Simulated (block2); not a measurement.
**SiH3Br (SMILES [SiH3]Br) at DMRG/ANO-RCC-MB**

Aim: the vertical ionisation energy of SiH3Br at DMRG/ANO-RCC-MB, from 2 runs. Input form: a Python script.

The calculation is run with block2 0.5.4.

2 further runs of the same task are left out: 2 set aside as unsound or not needed. Runs told in other sessions of the task aren't counted.

**What is known from experiment.**

All values here refer to gaseous SiH₃Br and are taken from reference compilations.

Microwave spectroscopy gives the Si–Br bond length. One compilation lists 2.210 Å [4]; another lists 2.209 Å [3], an old value that is labelled as an equilibrium length but is probably an effective one. An effective length includes zero-point motion and would normally exceed the minimum-energy distance by a few thousandths of an ångström, more than the difference between the two entries.

Four of the molecule's six fundamentals, all from vibrational spectroscopy, are given here. The two Si–H stretches nearly coincide, with the symmetric ν₁ (a₁) at 2200 cm⁻¹ and the degenerate ν₄ (e) at 2196 cm⁻¹ [2]. The symmetric SiH₃ deformation ν₂ (a₁) lies at 930 cm⁻¹, and the Si–Br stretch ν₃ (a₁) at 430 cm⁻¹ [2]. These are observed transitions, not harmonic frequencies. Anharmonicity matters most for the Si–H stretches, whose harmonic wavenumbers lie higher by roughly 80 cm⁻¹, far more than the separation of ν₁ and ν₄.

Gas-phase measurement of the electric dipole moment gives a total of 1.33 ± 0.03 D [1].

Photoelectron spectroscopy of the gas gives a Si 2p binding energy of 108.0 eV [5], quoted as one energy for the 2p level as a whole.

Sources

[1] a printed reference work, on gas-phase electric dipole moments of inorganic molecules
[2] a printed reference work, on vibrational frequencies of small polyatomic molecules
[3] a printed reference work, on microwave rotational spectra and molecular bond lengths
[4] a printed reference work, on gas-phase molecular structures of inorganic molecules
[5] a printed reference work, on core-level binding energies from photoelectron spectroscopy

The runs below aren't set against these values.

**1. The molecule**

The species is SiH3Br (5 atoms), meant as a singlet with charge 0. As SMILES, `[SiH3]Br`. Geometry: relaxed at GFN2-xTB.

Bond lengths: Si1–Br2 2.211 Å, Si1–H3 1.454 Å, Si1–H4 1.453 Å, Si1–H5 1.454 Å. Angles: Br2–Si1–H3 105.5°, Br2–Si1–H4 105.7°, Br2–Si1–H5 105.7°, H3–Si1–H4 113.0°, H3–Si1–H5 112.9°, H4–Si1–H5 113.1°.

**2. A single-point energy at DMRG/ANO-RCC-MB**

File mol.xyz:

```xyz
5
BrH3Si
Si    -0.186320     0.071160    -0.055980
Br     1.806000    -0.687960     0.530930
H     -1.032420    -0.114970     1.111800
H     -0.597350    -0.739010    -1.190580
H      0.010090     1.470790    -0.396170
```

File block2_dmrg.py:

```python
import numpy as np
from pyscf import cc, dft, gto, mcscf, mp, scf
from pyblock2._pyscf.ao2mo import integrals as itg
from pyblock2.driver.core import DMRGDriver, SymmetryTypes
from scipy.stats import linregress

mol = gto.M(atom="mol.xyz", basis="ano-rcc-mb", spin=0, verbose=3, max_memory=2000)
print("nao                           : %d" % (mol.nao))
mf = scf.RHF(mol)
mf.conv_tol = 1e-10
mf.max_cycle = 200
mf.kernel()
if not mf.converged:
    mf = mf.newton().run(mf.mo_coeff, mf.mo_occ)
print(f"E(SCF)                        : {mf.e_tot:.10f}")
# single-reference ladder for comparison
ref = mf
pt = mp.MP2(ref, frozen=14).run()
mycc = cc.CCSD(ref, frozen=14)
mycc.max_cycle = 150
mycc.kernel()
print(f"MP2 total energy              : {pt.e_tot:.10f}")
if mycc.converged:
    print("CCSD total energy             : %.10f" % (mycc.e_tot))
    print("E(CCSD(T))                    : %.10f" % (mycc.e_tot + mycc.ccsd_t()))
    print(f"T1                            : {mycc.get_t1_diagnostic():.4f}")
# a few density functionals on the same geometry and basis
ks = dft.RKS(mol, xc="camb3lyp").set(conv_tol=1e-9, verbose=3).run()
if ks.converged:
    print(f"E(CAM-B3LYP)                  : {ks.e_tot:.8f}")
ks = dft.RKS(mol, xc="blyp").set(conv_tol=1e-9, verbose=3).run()
if ks.converged:
    print(f"E(BLYP)                       : {ks.e_tot:.8f}")
ks = dft.RKS(mol, xc="r2scan").set(conv_tol=1e-9, verbose=3).run()
if ks.converged:
    print(f"E(r2SCAN)                     : {ks.e_tot:.8f}")
ks = dft.RKS(mol, xc="tpss").set(conv_tol=1e-9, verbose=3).run()
if ks.converged:
    print(f"E(TPSS)                       : {ks.e_tot:.8f}")
# rotate to MP2 natural orbitals
occ_no, mo = mcscf.addons.make_natural_orbitals(mp.MP2(mf, frozen=14).run())
mf.mo_coeff = mo
ncas, n_elec, spin, ecore, h1e, g2e, orb_sym = itg.get_rhf_integrals(mf, ncore=14, ncas=16, pg_symm=False, g2e_symm=1)
driver = DMRGDriver(scratch="./tmp", symm_type=SymmetryTypes.SU2, stack_mem=1500 << 20, n_threads=1)
# order the orbitals along the chain
idx = driver.orbital_reordering(h1e, g2e, method="fiedler")
print("orbital order:", idx.tolist())
h1e = h1e[np.ix_(idx, idx)]
g2e = g2e[np.ix_(idx, idx, idx, idx)]
orb_sym = np.array(orb_sym)[idx]
driver.initialize_system(n_sites=ncas, n_elec=n_elec, spin=spin, orb_sym=orb_sym)
mpo = driver.get_qc_mpo(h1e=h1e, g2e=g2e, ecore=ecore, iprint=1)
ket = driver.get_random_mps(tag="GS", bond_dim=50, nroots=1)
bond_dims = [50] * 2 + [100] * 3
noises = [0.0001] * 2 + [1e-05] * 3 + [0]
thrds = [1e-07] * 5
e = driver.dmrg(mpo, ket, n_sweeps=11, tol=1e-07, bond_dims=bond_dims, noises=noises, thrds=thrds, iprint=2)
ms, dws, es = driver.get_dmrg_results()
print("max discarded weight          : %.3e" % (dws[-1]))
print(f"E(final)                      : {e:.10f}")
# reverse schedule: lower the bond dimension without noise and extrapolate in the discarded weight
ket = driver.adjust_mps(ket, dot=2)[0]
back = [90, 75, 60, 45]
driver.dmrg(mpo, ket, n_sweeps=4 * len(back), tol=0, bond_dims=[m for m in back for _ in range(4)], noises=[0] * (4 * len(back)), thrds=[1e-9] * (4 * len(back)), iprint=1)
ms, dws, es = driver.get_dmrg_results()
ms, dws, es = ms[3::4], dws[3::4], np.array(es)[3::4, 0]
fit = linregress(dws, es)
print("bond dimensions               :", np.round(ms, 1).tolist())
print("discarded weights             :", np.round(dws, 12).tolist())
print("E(M)                          :", np.round(es, 9).tolist())
print(f"E(DW -> 0)                    : {fit.intercept:.8f}")
print("error estimate                : %.3e" % (abs(fit.intercept - es.min()) / 5))
```

Started as:

```sh
$ python block2_dmrg.py
```

The program printed:

```text
nao                           : 30
converged SCF energy = -2840.86797028382
E(SCF)                        : -2840.8679702838
E(RMP2) = -2840.90722832977  E_corr = -0.039258045954999
E(SCS-RMP2) = -2840.91355930788  E_corr = -0.0455890240651167
E(CCSD) = -2840.925583866263  E_corr = -0.0576135824442324
MP2 total energy              : -2840.9072283298
CCSD total energy             : -2840.9255838663
CCSD(T) correction = -0.000578377831721936
E(CCSD(T))                    : -2840.9261622441
T1                            : 0.0036
converged SCF energy = -2843.47759514085
E(CAM-B3LYP)                  : -2843.47759514
converged SCF energy = -2843.39422326528
E(BLYP)                       : -2843.39422327
converged SCF energy = -2843.27533596641
E(r2SCAN)                     : -2843.27533597
converged SCF energy = -2843.26725941845
E(TPSS)                       : -2843.26725942
E(RMP2) = -2840.90722832977  E_corr = -0.039258045954999
E(SCS-RMP2) = -2840.91355930788  E_corr = -0.0455890240651167
orbital order: [11, 10, 15, 14, 8, 12, 13, 9, 5, 7, 6, 2, 4, 3, 1, 0]
integral symmetrize error =  0.0
integral cutoff error =  0.0
mpo terms =      37134

[... 46 lines left out ...]
 --> Site =    6-   7 .. Mmps =   50 Ndav =   7 E =  -2840.5236558339 Error = 7.67e-10 FLOPS = 9.55e+08 Tdav = 0.01 T = 0.20
[... 18 lines left out ...]
 <-- Site =   13-  14 .. Mmps =   10 Ndav =   1 E =  -2840.5246707475 Error = 0.00e+00 FLOPS = 5.95e+08 Tdav = 0.00 T = 0.02
[... 9 lines left out ...]
 <-- Site =    3-   4 .. Mmps =   50 Ndav =  12 E =  -2840.9105328623 Error = 1.64e-06 FLOPS = 2.82e+09 Tdav = 0.04 T = 0.10
[... 18 lines left out ...]
 --> Site =    6-   7 .. Mmps =  100 Ndav =   4 E =  -2840.9263601295 Error = 1.04e-08 FLOPS = 3.69e+09 Tdav = 0.12 T = 0.35
[... 18 lines left out ...]
 <-- Site =   13-  14 .. Mmps =   10 Ndav =   1 E =  -2840.9263638506 Error = 0.00e+00 FLOPS = 1.08e+09 Tdav = 0.00 T = 0.04
[... 9 lines left out ...]
 <-- Site =    3-   4 .. Mmps =  100 Ndav =   2 E =  -2840.9263842454 Error = 8.59e-08 FLOPS = 3.10e+09 Tdav = 0.02 T = 0.13
[... 18 lines left out ...]
 --> Site =    6-   7 .. Mmps =  100 Ndav =   3 E =  -2840.9263854292 Error = 1.59e-08 FLOPS = 4.00e+09 Tdav = 0.20 T = 0.50
[... 18 lines left out ...]
 <-- Site =   13-  14 .. Mmps =   10 Ndav =   1 E =  -2840.9263854120 Error = 0.00e+00 FLOPS = 1.09e+09 Tdav = 0.00 T = 0.04
[... 9 lines left out ...]
 <-- Site =    3-   4 .. Mmps =  100 Ndav =   2 E =  -2840.9263859560 Error = 6.58e-09 FLOPS = 3.06e+09 Tdav = 0.02 T = 0.12
[... 18 lines left out ...]
 --> Site =    6-   7 .. Mmps =  100 Ndav =   2 E =  -2840.9263859422 Error = 1.80e-09 FLOPS = 3.97e+09 Tdav = 0.14 T = 0.41
[... 2 lines left out ...]
 --> Site =    9-  10 .. Mmps =   99 Ndav =   1 E =  -2840.9263859323 Error = 9.41e-21 FLOPS = 3.19e+09 Tdav = 0.01 T = 0.19
 --> Site =   10-  11 .. Mmps =   76 Ndav =   1 E =  -2840.9263859323 Error = 8.59e-21 FLOPS = 2.67e+09 Tdav = 0.01 T = 0.13
 --> Site =   11-  12 .. Mmps =   51 Ndav =   1 E =  -2840.9263859323 Error = 1.27e-20 FLOPS = 2.29e+09 Tdav = 0.00 T = 0.06
 --> Site =   12-  13 .. Mmps =   27 Ndav =   1 E =  -2840.9263859323 Error = 8.53e-21 FLOPS = 1.24e+09 Tdav = 0.00 T = 0.03
 --> Site =   13-  14 .. Mmps =   10 Ndav =   1 E =  -2840.9263859323 Error = 1.13e-22 FLOPS = 4.02e+08 Tdav = 0.00 T = 0.02
 --> Site =   14-  15 .. Mmps =    4 Ndav =   1 E =  -2840.9263859323 Error = 3.86e-23 FLOPS = 1.96e+07 Tdav = 0.00 T = 0.01
[... 9 lines left out ...]
E(final)                      : -2840.9263894403
[... 13 lines left out ...]
Sweep =    4 | Direction = backward | Bond dimension =   75 | Noise =  0.00e+00 | Dav threshold =  1.00e-09
Time elapsed =     15.561 | E =   -2840.9263847045 | DE = 3.22e-06 | DW = 4.83131e-06

Sweep =    5 | Direction =  forward | Bond dimension =   75 | Noise =  0.00e+00 | Dav threshold =  1.00e-09
Time elapsed =     18.054 | E =   -2840.9263838558 | DE = 8.49e-07 | DW = 4.65750e-06

Sweep =    6 | Direction = backward | Bond dimension =   75 | Noise =  0.00e+00 | Dav threshold =  1.00e-09
Time elapsed =     20.485 | E =   -2840.9263837444 | DE = 1.11e-07 | DW = 4.58008e-06

Sweep =    7 | Direction =  forward | Bond dimension =   75 | Noise =  0.00e+00 | Dav threshold =  1.00e-09
Time elapsed =     22.974 | E =   -2840.9263837442 | DE = 1.39e-10 | DW = 4.58000e-06

Sweep =    8 | Direction = backward | Bond dimension =   60 | Noise =  0.00e+00 | Dav threshold =  1.00e-09
Time elapsed =     25.059 | E =   -2840.9263773429 | DE = 6.40e-06 | DW = 1.02886e-05

Sweep =    9 | Direction =  forward | Bond dimension =   60 | Noise =  0.00e+00 | Dav threshold =  1.00e-09
Time elapsed =     26.888 | E =   -2840.9263731964 | DE = 4.15e-06 | DW = 9.72273e-06

Sweep =   10 | Direction = backward | Bond dimension =   60 | Noise =  0.00e+00 | Dav threshold =  1.00e-09
Time elapsed =     28.658 | E =   -2840.9263721786 | DE = 1.02e-06 | DW = 8.98289e-06

Sweep =   11 | Direction =  forward | Bond dimension =   60 | Noise =  0.00e+00 | Dav threshold =  1.00e-09
Time elapsed =     30.474 | E =   -2840.9263721842 | DE = -5.62e-09 | DW = 8.98417e-06

Sweep =   12 | Direction = backward | Bond dimension =   45 | Noise =  0.00e+00 | Dav threshold =  1.00e-09
Time elapsed =     31.963 | E =   -2840.9263590952 | DE = 1.31e-05 | DW = 2.22496e-05

Sweep =   13 | Direction =  forward | Bond dimension =   45 | Noise =  0.00e+00 | Dav threshold =  1.00e-09
Time elapsed =     33.226 | E =   -2840.9263323571 | DE = 2.67e-05 | DW = 1.94298e-05

Sweep =   14 | Direction = backward | Bond dimension =   45 | Noise =  0.00e+00 | Dav threshold =  1.00e-09
Time elapsed =     34.437 | E =   -2840.9263337673 | DE = -1.41e-06 | DW = 1.93597e-05

Sweep =   15 | Direction =  forward | Bond dimension =   45 | Noise =  0.00e+00 | Dav threshold =  1.00e-09
Time elapsed =     35.675 | E =   -2840.9263337862 | DE = -1.89e-08 | DW = 1.93615e-05

bond dimensions               : [90, 75, 60, 45]
discarded weights             : [2.261274e-06, 4.58e-06, 8.984166e-06, 1.9361523e-05]
E(M)                          : [-2840.926387928, -2840.926383744, -2840.926372184, -2840.926333786]
E(DW -> 0)                    : -2840.92639789
error estimate                : 1.992e-06
```

It took 97 s on 1 thread of Arm Neoverse V1, shared host; peak memory 0.37 GiB.

**3. The doublet cation: a single-point energy at DMRG/ANO-RCC-MB**

File dmrg.py:

```python
import numpy as np
from pyscf import cc, dft, gto, mp, scf
from pyblock2._pyscf.ao2mo import integrals as itg
from pyblock2.driver.core import DMRGDriver, SymmetryTypes
from scipy.stats import linregress

mol = gto.M(atom=[
    ("Si", (-0.186320, 0.071160, -0.055980)),
    ("Br", (1.806000, -0.687960, 0.530930)),
    ("H", (-1.032420, -0.114970, 1.111800)),
    ("H", (-0.597350, -0.739010, -1.190580)),
    ("H", (0.010090, 1.470790, -0.396170)),
], basis="ano-rcc-mb", charge=1, spin=1, verbose=4)
print("basis functions          = %d" % (mol.nao))
mf = scf.UHF(mol)
mf.conv_tol = 1e-10
mf.max_cycle = 200
mf.kernel()
if not mf.converged:
    mf = mf.newton().run(mf.mo_coeff, mf.mo_occ)
for _ in range(5):
    mo, _, ok, _ = mf.stability(return_status=True)
    if ok:
        break
    mf.kernel(mf.make_rdm1(mo, mf.mo_occ))
print("E(HF)                    = %.10f" % (mf.e_tot))
print("reference S^2            = %.4f" % (mf.spin_square()[0]))
ref = mf
pt = mp.MP2(ref, frozen=14).run()
mycc = cc.CCSD(ref, frozen=14)
mycc.max_cycle = 150
mycc.kernel()
print("MP2 total energy         = %.10f" % (pt.e_tot))
if mycc.converged:
    print(f"E(CCSD)                  = {mycc.e_tot:.10f}")
    print(f"E(CCSD(T))               = {mycc.e_tot + mycc.ccsd_t():.10f}")
ks = dft.UKS(mol, xc="camb3lyp").set(conv_tol=1e-9, verbose=3).run(mf.make_rdm1())
if ks.converged:
    print("E(CAM-B3LYP)             = %.8f" % (ks.e_tot))
ks = dft.UKS(mol, xc="blyp").set(conv_tol=1e-9, verbose=3).run(mf.make_rdm1())
if ks.converged:
    print(f"E(BLYP)                  = {ks.e_tot:.8f}")
ks = dft.UKS(mol, xc="r2scan").set(conv_tol=1e-9, verbose=3).run(mf.make_rdm1())
if ks.converged:
    print(f"E(r2SCAN)                = {ks.e_tot:.8f}")
ks = dft.UKS(mol, xc="tpss").set(conv_tol=1e-9, verbose=3).run(mf.make_rdm1())
if ks.converged:
    print("E(TPSS)                  = %.8f" % (ks.e_tot))
ncas, n_elec, spin, ecore, h1e, g2e, orb_sym = itg.get_uhf_integrals(mf, ncore=14, ncas=16, pg_symm=False, g2e_symm=8)
drv = DMRGDriver(scratch="./tmp", symm_type=SymmetryTypes.SZ, stack_mem=1500 << 20, n_threads=1)
drv.initialize_system(n_sites=ncas, n_elec=n_elec, spin=spin, orb_sym=orb_sym)
mpo = drv.get_qc_mpo(h1e=h1e, g2e=g2e, ecore=ecore, iprint=1)
mps = drv.get_random_mps(tag="GS", bond_dim=75, nroots=1)
bond_dims = [75] * 4 + [150] * 2 + [300] * 2
noises = [0.0001] * 4 + [0.0001] * 2 + [1e-05] * 2 + [0]
thrds = [1e-08] * 8
e = drv.dmrg(mpo, mps, n_sweeps=14, tol=1e-06, bond_dims=bond_dims, noises=noises, thrds=thrds, iprint=1)
ms, dws, es = drv.get_dmrg_results()
print("max discarded weight     = %.3e" % (dws[-1]))
print(f"final energy             = {e:.10f}")
dm1 = drv.get_1pdm(mps)
print("NOONs                    =", np.round(np.concatenate([np.linalg.eigvalsh(x)[::-1] for x in dm1]), 5).tolist())
print("single-orbital entropies =", np.round(drv.get_orbital_entropies(mps, orb_type=1), 4).tolist())
print("max block entropy        = %.4f" % (max(drv.get_bipartite_entanglement(mps))))
mps = drv.adjust_mps(mps, dot=2)[0]
back = [180, 150, 120, 90]
drv.dmrg(mpo, mps, n_sweeps=4 * len(back), tol=0, bond_dims=[m for m in back for _ in range(4)], noises=[0] * (4 * len(back)), thrds=[1e-9] * (4 * len(back)), iprint=1)
ms, dws, es = drv.get_dmrg_results()
ms, dws, es = ms[3::4], dws[3::4], np.array(es)[3::4, 0]
fit = linregress(dws, es)
print("M values                 =", np.round(ms, 1).tolist())
print("discarded weights        =", np.round(dws, 12).tolist())
print("energies at each M       =", np.round(es, 9).tolist())
print(f"extrapolated energy      = {fit.intercept:.8f}")
print("extrapolation error      = %.3e" % (abs(fit.intercept - es.min()) / 5))
```

Started as:

```sh
$ python dmrg.py
```

The program printed:

```text
[INPUT] verbose = 4
[INPUT] num. atoms = 5
[INPUT] num. electrons = 51
[INPUT] charge = 1
[INPUT] spin (= nelec alpha-beta = 2S) = 1
[INPUT] symmetry False subgroup None
[INPUT] Mole.unit = angstrom
[INPUT] Symbol           X                Y                Z      unit          X                Y                Z       unit  Magmom
[INPUT]  1 Si    -0.186320000000   0.071160000000  -0.055980000000 AA   -0.352093771529   0.134472911024  -0.105786868453 Bohr   0.0
[INPUT]  2 Br     1.806000000000  -0.687960000000   0.530930000000 AA    3.412845380965  -1.300055984656   1.003312291315 Bohr   0.0
[INPUT]  3 H     -1.032420000000  -0.114970000000   1.111800000000 AA   -1.950991045523  -0.217261812541   2.100997505291 Bohr   0.0
[INPUT]  4 H     -0.597350000000  -0.739010000000  -1.190580000000 AA   -1.128827900509  -1.396526503315  -2.249870129385 Bohr   0.0
[INPUT]  5 H      0.010090000000   1.470790000000  -0.396170000000 AA    0.019067336597   2.779390286749  -0.748652798769 Bohr   0.0

nuclear repulsion = 151.998776620445
number of shells = 8
number of NR pGTOs = 203
number of NR cGTOs = 30
basis = ano-rcc-mb
ecp = {}
CPU time:         1.06
basis functions          = 30

******** <class 'pyscf.scf.uhf.UHF'> ********
method = UHF
initial guess = minao
damping factor = 0
level_shift factor = 0
DIIS = <class 'pyscf.scf.diis.CDIIS'>
diis_start_cycle = 1
diis_space = 8
diis_damp = 0
SCF conv_tol = 1e-10
SCF conv_tol_grad = None
SCF max_cycles = 200
direct_scf = True
direct_scf_tol = 1e-13
chkfile to save SCF result = tmp_nqz_qna
max_memory 1800 MB (current use 141 MB)
number electrons alpha = 26  beta = 25
Set gradient conv threshold to 1e-05
init E= -2840.92510394871
[... the frontier-level lines of each cycle are left out ...]


[... 77 lines left out ...]
converged SCF energy = -2840.47224534599  <S^2> = 0.75248815  2S+1 = 2.0024866
[... 26 lines left out ...]
Init t2, MP2 energy = -0.0376862803397952
[... 26 lines left out ...]
UCCSD converged
[... 1 line left out ...]
MP2 total energy         = -2840.5099316264
[... 12 lines left out ...]
converged SCF energy = -2843.04369907304  <S^2> = 0.75144568  2S+1 = 2.0014452
[... 11 lines left out ...]
[... 1 line left out ...]
[... 1 line left out ...]
[... 1 line left out ...]
[... 1 line left out ...]
SCF not converged.
SCF energy = -2842.97169704045 after 50 cycles  <S^2> = 0.75088365  2S+1 = 2.0008835
[... 9 lines left out ...]
converged SCF energy = -2842.84085435698  <S^2> = 0.75237868  2S+1 = 2.0023773
[... 10 lines left out ...]
converged SCF energy = -2842.83579061415  <S^2> = 0.75141688  2S+1 = 2.0014164
[... 1 line left out ...]
integral symmetrize error =  0.0
integral cutoff error =  0.0
[... 54 lines left out ...]
max discarded weight     = 2.405e-06
final energy             = -2840.5298304518
[... 16 lines left out ...]
Sweep =    4 | Direction =  forward | Bond dimension =  150 | Noise =  0.00e+00 | Dav threshold =  1.00e-09
Time elapsed =     78.313 | E =   -2840.5297935676 | DE = 1.35e-05 | DW = 2.44229e-05

Sweep =    5 | Direction = backward | Bond dimension =  150 | Noise =  0.00e+00 | Dav threshold =  1.00e-09
Time elapsed =     88.771 | E =   -2840.5297865858 | DE = 6.98e-06 | DW = 2.21750e-05

Sweep =    6 | Direction =  forward | Bond dimension =  150 | Noise =  0.00e+00 | Dav threshold =  1.00e-09
Time elapsed =     99.036 | E =   -2840.5297841467 | DE = 2.44e-06 | DW = 2.02913e-05

Sweep =    7 | Direction = backward | Bond dimension =  150 | Noise =  0.00e+00 | Dav threshold =  1.00e-09
Time elapsed =    109.424 | E =   -2840.5297841651 | DE = -1.84e-08 | DW = 2.02996e-05

Sweep =    8 | Direction =  forward | Bond dimension =  120 | Noise =  0.00e+00 | Dav threshold =  1.00e-09
Time elapsed =    117.989 | E =   -2840.5297607880 | DE = 2.34e-05 | DW = 4.50018e-05

Sweep =    9 | Direction = backward | Bond dimension =  120 | Noise =  0.00e+00 | Dav threshold =  1.00e-09
Time elapsed =    125.164 | E =   -2840.5297391378 | DE = 2.17e-05 | DW = 3.77200e-05

Sweep =   10 | Direction =  forward | Bond dimension =  120 | Noise =  0.00e+00 | Dav threshold =  1.00e-09
Time elapsed =    132.185 | E =   -2840.5297376061 | DE = 1.53e-06 | DW = 3.56563e-05

Sweep =   11 | Direction = backward | Bond dimension =  120 | Noise =  0.00e+00 | Dav threshold =  1.00e-09
Time elapsed =    139.411 | E =   -2840.5297375177 | DE = 8.84e-08 | DW = 3.55945e-05

Sweep =   12 | Direction =  forward | Bond dimension =   90 | Noise =  0.00e+00 | Dav threshold =  1.00e-09
Time elapsed =    144.989 | E =   -2840.5296701561 | DE = 6.74e-05 | DW = 8.61173e-05

Sweep =   13 | Direction = backward | Bond dimension =   90 | Noise =  0.00e+00 | Dav threshold =  1.00e-09
Time elapsed =    149.523 | E =   -2840.5296051280 | DE = 6.50e-05 | DW = 7.20179e-05

Sweep =   14 | Direction =  forward | Bond dimension =   90 | Noise =  0.00e+00 | Dav threshold =  1.00e-09
Time elapsed =    153.996 | E =   -2840.5296043284 | DE = 8.00e-07 | DW = 6.39664e-05

Sweep =   15 | Direction = backward | Bond dimension =   90 | Noise =  0.00e+00 | Dav threshold =  1.00e-09
Time elapsed =    158.450 | E =   -2840.5296035221 | DE = 8.06e-07 | DW = 6.35820e-05

M values                 = [180, 150, 120, 90]
discarded weights        = [1.3684242e-05, 2.029961e-05, 3.5594508e-05, 6.3581957e-05]
energies at each M       = [-2840.529807066, -2840.529784165, -2840.529737518, -2840.529603522]
extrapolated energy      = -2840.52986903
extrapolation error      = 1.239e-05
```

Wall time 6.4 min (1 thread of Arm Neoverse V1, shared host); peak memory 1.1 GiB.

**4. What came out**

Level: DMRG/ANO-RCC-MB, 14 core orbitals frozen.

```
                                              quantity           value
                  run 1, DMRG/ANO-RCC-MB: total energy  -2840.92639 Eh
run 1, DMRG/ANO-RCC-MB: T1 diagnostic of the CCSD step           0.004
                          doublet cation: total energy  -2840.52983 Eh
    vertical ionisation energy (to the doublet cation)       10.791 eV
```

The vertical ionisation energy comes to 10.79 eV (1041 kJ/mol). In a minimal basis such a difference can be off by several eV, whatever the method. The basis (run 1, DMRG/ANO-RCC-MB) was made for a relativistic Hamiltonian, but the run is non-relativistic. The basis (doublet cation) was made for a relativistic Hamiltonian, but the run is non-relativistic.
